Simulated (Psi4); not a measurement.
**triplet AlCl3: levels of theory compared**

Aim: a comparison of 3 runs (U-wB97M-V/6-311+G**, U-wB97X/6-311+G**, UCAM-B3LYP/6-311+G**) of triplet AlCl3. 

The calculation is run with Psi4 1.11.

**Experimental background.**

The AlCl₃ monomer is a planar molecule of D₃h symmetry, in which three equivalent polar Al–Cl bonds surround an aluminium atom that is short of an electron pair and therefore readily forms the chlorine-bridged dimer Al₂Cl₆.

For the length of these bonds, one reference work gives 2.063 Å from gas electron diffraction [5] and another gives 206.8 pm (2.068 Å) [4], a difference of 0.005 Å. The electron-diffraction distance is averaged over thermal vibration and so exceeds the equilibrium distance of a static calculation, by roughly 0.01 Å.

The valence orbitals appear in the gas-phase photoelectron spectrum, for which a reference work lists six bands. The first four, at 12.01, 12.47, 12.73 and 13.33 eV, are assigned to chlorine π orbitals, and the last two, at 14.04 and 15.97 eV, to σ-bonding orbitals [3]. This count matches the symmetry: in D₃h the six chlorine π orbitals form four levels, two of them doubly degenerate, and the three σ-bonding orbitals form two levels, one of them doubly degenerate. The π bands span 1.32 eV, and the two σ bands lie 1.93 eV apart.

The enthalpy of formation of the gaseous monomer from the elements is given in compilations as −584.50 kJ/mol [1] and −583.2 kJ/mol [2], which differ by 1.3 kJ/mol. Both refer to one mole of AlCl₃ units as separate molecules, so the energy released on dimerisation is not included.

Sources

[1] a printed reference work, on thermochemical data of aluminium and boron compounds
[2] a printed reference work, on standard thermodynamic data of inorganic compounds
[3] a printed reference work, on photoelectron spectra of gaseous metal halides and oxides
[4] a printed reference work, on bond lengths and angles of period 3 molecules
[5] a printed reference work, on gas-phase structures of small inorganic molecules

This is context; the session makes no direct comparison.

### 1 The molecule

AlCl3: 4 atoms, total charge 0, spin state triplet. SMILES of the parent species: `Cl[Al](Cl)Cl`. Geometry: relaxed at PBE0-D4/def2-TZVP. That shape belongs to the parent species and isn't relaxed for this state.

Bond lengths: Cl1–Al2 2.069 Å, Al2–Cl3 2.069 Å, Al2–Cl4 2.069 Å. Angles: Cl1–Al2–Cl3 120.0°, Cl1–Al2–Cl4 120.0°, Cl3–Al2–Cl4 120.0°.

### 2 A single-point energy at U-wB97M-V/6-311+G(d,p) (run 1)

job.py

```python
import psi4

psi4.set_memory('2200 MB')
psi4.set_num_threads(1)
psi4.core.set_output_file('run.log', False)

m = psi4.geometry("""
0 3
Cl
Al 1 2.068814
Cl 2 2.068826 1 119.99873
Cl 2 2.068824 1 119.99836 3 -179.99955
units angstrom
symmetry c1
""")

psi4.set_options({
    'basis': '6-311+G**',
    'reference': 'uks',
    'puream': True,
    'e_convergence': 1e-09,
    'd_convergence': 1e-08,
    'scf_type': 'pk',
    'dft_radial_points': 99,
    'dft_spherical_points': 590,
    'maxiter': 100,
})

result = psi4.energy("wb97m-v")
print('E =', round(result, 9))
```

Started as:

```
python job.py
```

run.log:

```text
[...]
  Running in c1 symmetry.
[...]
  Nuclear repulsion =  297.623987819556987
[...]
  Multiplicity = 3
[...]
  Nalpha       = 33
  Nbeta        = 31
[...]
    Number of basis functions: 120
[...]
   @UKS iter   1: -1622.91637888014179   -1.29716e-01   2.77764e-03 DIIS/ADIIS
[...]
   @UKS iter  12: -1622.95110009457358   -1.00044e-11   9.85020e-09 DIIS
[...]
   @S^2 Observed:                2.007185840E+00
[...]
    Orbital Energies [Eh]
    ---------------------
    Alpha Occupied:
       1A   -101.928704     2A   -101.928697     3A   -101.928695
       4A    -56.361661     5A     -9.694399     6A     -9.694394
       7A     -9.694384     8A     -7.399846     9A     -7.399838
      10A     -7.399836    11A     -7.395049    12A     -7.395044
      13A     -7.395040    14A     -7.391402    15A     -7.391396
      16A     -7.391394    17A     -4.346979    18A     -2.860260
      19A     -2.860260    20A     -2.859695    21A     -1.003507
      22A     -0.987997    23A     -0.987993    24A     -0.599197
      25A     -0.536464    26A     -0.536461    27A     -0.497614
      28A     -0.496751    29A     -0.496748    30A     -0.474707
      31A     -0.473229    32A     -0.473225    33A     -0.186321
[...]
  @UKS Final Energy: -1622.95110009457358
   => Energetics <=
    Nuclear Repulsion Energy =            297.6239878195569872
    One-Electron Energy =               -2835.3223662695099847
    Two-Electron Energy =                 994.2811820419640298
    DFT Exchange-Correlation Energy =     -79.7989235230323146
    Empirical Dispersion Energy =           0.0000000000000000
    VV10 Nonlocal Energy =                  0.2650198364477125
    Total Energy =                      -1622.9511000945735759
[...]
 Multipole Moments:
 ------------------------------------------------------------------------------------
     Multipole            Electronic (a.u.)      Nuclear  (a.u.)        Total (a.u.)
 ------------------------------------------------------------------------------------
 L = 1.  Multiply by 2.5417464519 to convert [e a0] to [Debye]
 Dipole X            :         -0.0000330           -0.0000008           -0.0000338
 Dipole Y            :         -0.0000743            0.0000003           -0.0000740
 Dipole Z            :         -0.0000010           -0.0000047           -0.0000057
 Magnitude           :                                                    0.0000816
[...]
```

Standard output:

```text
E = -1622.951100095
```

It took 2.3 min on 1 thread of AMD EPYC 7R43 (Zen 3), shared host; peak memory 0.96 GiB.

### 3 The energy at U-wB97X/6-311+G(d,p) (run 2)

input.dat

```
memory 2200 mb

molecule m {
  0 3
  Cl    -2.14493364    -0.20492190     3.26206413
  Al     0.00001890     0.00000000    -0.00003779
  Cl     3.29182732    -2.08631433    -0.30921589
  Cl    -1.14691258     2.29125513    -2.95282935
  units au
  symmetry c1
}

set globals {
  basis 6-311+G**
  reference uks
  puream true
  e_convergence 1e-09
  d_convergence 1e-08
  scf_type pk
  dft_radial_points 99
  dft_spherical_points 590
  maxiter 100
}

energy_value, wavefunction = energy('wb97x', return_wfn=True)
oeprop(wavefunction, 'MULLIKEN_CHARGES', 'MAYER_INDICES', 'QUADRUPOLE')
```

Started as:

```
psi4 -i input.dat -o output.dat -n 1
```

output.dat:

```text
[...]
  Running in c1 symmetry.
[...]
  Nuclear repulsion =  297.623989508481714
[...]
  Multiplicity = 3
[...]
  Nalpha       = 33
  Nbeta        = 31
[...]
    Number of basis functions: 120
[...]
   @UKS iter   1: -1622.96931413133848   -1.42403e-01   2.89113e-03 DIIS/ADIIS
[...]
   @UKS iter  12: -1623.00579836757333   -2.95586e-12   3.80428e-09 DIIS
[...]
   @S^2 Observed:                2.010573470E+00
[...]
    Orbital Energies [Eh]
    ---------------------
    Alpha Occupied:
       1A   -101.561180     2A   -101.561175     3A   -101.561171
       4A    -56.093548     5A     -9.597193     6A     -9.597187
       7A     -9.597177     8A     -7.358890     9A     -7.358885
      10A     -7.358880    11A     -7.354403    12A     -7.354396
      13A     -7.354393    14A     -7.350745    15A     -7.350741
      16A     -7.350737    17A     -4.293951    18A     -2.843756
      19A     -2.843755    20A     -2.842450    21A     -1.010435
      22A     -0.994694    23A     -0.994689    24A     -0.604268
      25A     -0.542383    26A     -0.542383    27A     -0.504978
      28A     -0.504974    29A     -0.503010    30A     -0.484410
      31A     -0.477852    32A     -0.477848    33A     -0.190280
[...]
  @UKS Final Energy: -1623.00579836757333
   => Energetics <=
    Nuclear Repulsion Energy =            297.6239895084817135
    One-Electron Energy =               -2835.7226935099902221
    Two-Electron Energy =                 993.9754733107868105
    DFT Exchange-Correlation Energy =     -78.8825676768518491
    Empirical Dispersion Energy =           0.0000000000000000
    VV10 Nonlocal Energy =                  0.0000000000000000
    Total Energy =                      -1623.0057983675733340
[...]
 Multipole Moments:
 ------------------------------------------------------------------------------------
     Multipole            Electronic (a.u.)      Nuclear  (a.u.)        Total (a.u.)
 ------------------------------------------------------------------------------------
 L = 1.  Multiply by 2.5417464519 to convert [e a0] to [Debye]
 Dipole X            :         -0.0000205           -0.0000023           -0.0000228
 Dipole Y            :          0.0000899            0.0000006            0.0000905
 Dipole Z            :          0.0000869            0.0000041            0.0000910
 Magnitude           :                                                    0.0001303
 L = 2.  Multiply by 1.3450342976 to convert [e a0^2] to [Debye ang]
 Quadrupole XX       :       -323.5580928          284.7886901          -38.7694027
 Quadrupole XY       :        153.6272936         -153.9539034           -0.3266098
[...]
  Mulliken Charges: (a.u.)
   Center  Symbol    Alpha    Beta     Spin     Total
       1    CL     8.33298  8.24643  0.08655  0.42058
       2    AL     8.00106  6.26069  1.74037 -1.26176
       3    CL     8.33298  8.24644  0.08653  0.42058
       4    CL     8.33297  8.24643  0.08654  0.42060
   Total alpha = 33.00000, Total beta = 31.00000, Total charge =  0.00000
  Mayer Bond Indices:
  Total Bond Index:
  Irrep: 1 Size: 4 x 4
[...]
```

It took 34 s on 1 thread of AMD EPYC 7R43 (Zen 3), shared host; peak memory 0.93 GiB.

### 4 Energy and gradient at UCAM-B3LYP/6-311+G(d,p) (run 3)

job.py

```python
import psi4

psi4.set_memory(2200000000)
psi4.set_num_threads(1)
psi4.set_output_file('output.dat', False)

molecule = psi4.geometry("""
0 3
Cl    -1.135050    -0.108440     1.726210
Al     0.000010     0.000000    -0.000020
Cl     1.741960    -1.104030    -0.163630
Cl    -0.606920     1.212480    -1.562570
units angstrom
symmetry c1
""")

options = {'basis': '6-311+G**', 'reference': 'uks', 'puream': True, 'e_convergence': 1e-09, 'd_convergence': 1e-08, 'scf_type': 'pk', 'dft_radial_points': 99, 'dft_spherical_points': 590, 'maxiter': 100}
psi4.set_options(options)

energy_value, wavefunction = psi4.gradient("cam-b3lyp", molecule=molecule, return_wfn=True)
psi4.oeprop(wavefunction, "LOWDIN_CHARGES", "QUADRUPOLE", "DIPOLE")
print('gradient / Eh bohr^-1')
print(energy_value.np.round(6))
print(f'energy = {wavefunction.energy():.10f} Eh')
for k, v in sorted(psi4.core.scalar_variables().items()):
    print(f'{k:45s} {v:18.10f}')
```

Started as:

```
python job.py
```

output.dat:

```text
[...]
  Running in c1 symmetry.
[...]
  Nuclear repulsion =  297.623989262121370
[...]
  Multiplicity = 3
[...]
  Nalpha       = 33
  Nbeta        = 31
[...]
    Number of basis functions: 120
[...]
   @UKS iter   1: -1623.03220772535929   -6.86604e-02   3.27315e-03 DIIS/ADIIS
[...]
   @UKS iter  11: -1623.08296900491996   -6.68479e-11   6.65031e-09 DIIS
[...]
   @S^2 Observed:                2.008731426E+00
[...]
    Orbital Energies [Eh]
    ---------------------
    Alpha Occupied:
       1A   -101.664291     2A   -101.664286     3A   -101.664286
       4A    -56.151823     5A     -9.582497     6A     -9.582494
       7A     -9.582484     8A     -7.346429     9A     -7.346425
      10A     -7.346424    11A     -7.341717    12A     -7.341712
      13A     -7.341711    14A     -7.337952    15A     -7.337948
      16A     -7.337948    17A     -4.265171    18A     -2.817477
      19A     -2.817477    20A     -2.816871    21A     -0.965610
      22A     -0.950131    23A     -0.950128    24A     -0.562629
      25A     -0.501925    26A     -0.501924    27A     -0.465378
      28A     -0.465375    29A     -0.461928    30A     -0.445703
      31A     -0.438192    32A     -0.438191    33A     -0.163952
[...]
  @UKS Final Energy: -1623.08296900491996
   => Energetics <=
    Nuclear Repulsion Energy =            297.6239892621213698
    One-Electron Energy =               -2835.5837917454182389
    Two-Electron Energy =                 994.0518121181070228
    DFT Exchange-Correlation Energy =     -79.1749786397301989
    Empirical Dispersion Energy =           0.0000000000000000
    VV10 Nonlocal Energy =                  0.0000000000000000
    Total Energy =                      -1623.0829690049197325
[...]
  -Total Gradient:
     Atom            X                  Y                   Z
    ------   -----------------  -----------------  -----------------
       1        0.025843429023     0.002468453187    -0.039305174223
       2       -0.000002101266     0.000002931589     0.000006459067
       3       -0.039657669980     0.025134008934     0.003723144810
       4        0.013815926932    -0.027604112241     0.035573618004
[...]
 Multipole Moments:
 ------------------------------------------------------------------------------------
     Multipole            Electronic (a.u.)      Nuclear  (a.u.)        Total (a.u.)
 ------------------------------------------------------------------------------------
 L = 1.  Multiply by 2.5417464519 to convert [e a0] to [Debye]
 Dipole X            :         -0.0000019           -0.0000023           -0.0000043
 Dipole Y            :          0.0000394            0.0000006            0.0000400
 Dipole Z            :          0.0000605            0.0000041            0.0000646
 Magnitude           :                                                    0.0000761
 L = 2.  Multiply by 1.3450342976 to convert [e a0^2] to [Debye ang]
 Quadrupole XX       :       -324.0131052          284.7886902          -39.2244149
 Quadrupole XY       :        153.6609639         -153.9539037           -0.2929398
[...]
```

The script printed:

```text
gradient / Eh bohr^-1
[[ 2.5843e-02  2.4680e-03 -3.9305e-02]
 [-2.0000e-06  3.0000e-06  6.0000e-06]
 [-3.9658e-02  2.5134e-02  3.7230e-03]
 [ 1.3816e-02 -2.7604e-02  3.5574e-02]]
energy = -1623.0829690049 Eh
CURRENT ENERGY                                  -1623.0829690049
CURRENT REFERENCE ENERGY                        -1623.0829690049
DD SOLVATION ENERGY                                 0.0000000000
DFT FUNCTIONAL TOTAL ENERGY                     -1623.0829690049
DFT TOTAL ENERGY                                -1623.0829690049
DFT VV10 ENERGY                                     0.0000000000
DFT XC ENERGY                                     -79.1749786397
GRID ELECTRONS ALPHA                               33.0000006366
GRID ELECTRONS BETA                                31.0000006050
GRID ELECTRONS TOTAL                               64.0000012416
NUCLEAR REPULSION ENERGY                          297.6239892621
ONE-ELECTRON ENERGY                             -2835.5837917454
PCM POLARIZATION ENERGY                             0.0000000000
PE ENERGY                                           0.0000000000
SCF ITERATION ENERGY                            -1623.0829690049
SCF ITERATIONS                                     11.0000000000
SCF TOTAL ENERGY                                -1623.0829690049
TWO-ELECTRON ENERGY                               994.0518121181
XC GRID RADIAL POINTS                              99.0000000000
XC GRID SPHERICAL POINTS                          590.0000000000
XC GRID TOTAL POINTS                           225634.0000000000
```

Run time: 73 s. Hardware: 1 thread of AMD EPYC 7R43 (Zen 3), shared host; peak memory 0.93 GiB.

### 5 Overview of the runs

```csv
run,level,task,energy (Eh),dipole moment (D),HOMO energy (eV),⟨S²⟩,wall time
1,U-wB97M-V/6-311+G**,energy,-1622.951100,0.00,-5.07,2.007,2.3 min
2,U-wB97X/6-311+G**,energy,-1623.005798,0.00,-5.18,2.011,34 s
3,UCAM-B3LYP/6-311+G**,gradient,-1623.082969,0.00,-4.46,2.009,73 s
```

### 6 Summary of results

| quantity | value |
| --- | --- |
| run 3: total energy | -1623.08297 Eh |
| run 3: dipole moment | 0.00 D |
| run 3: HOMO energy (highest over α and β) | -4.46 eV |
| run 3: ⟨S²⟩ | 2.009 |
| run 3: largest force on an atom | 2.422 eV/Å |

**Reading.** Totals of different functionals can't be ranked against each other. All runs together took 4.1 min, the longest 2.3 min.
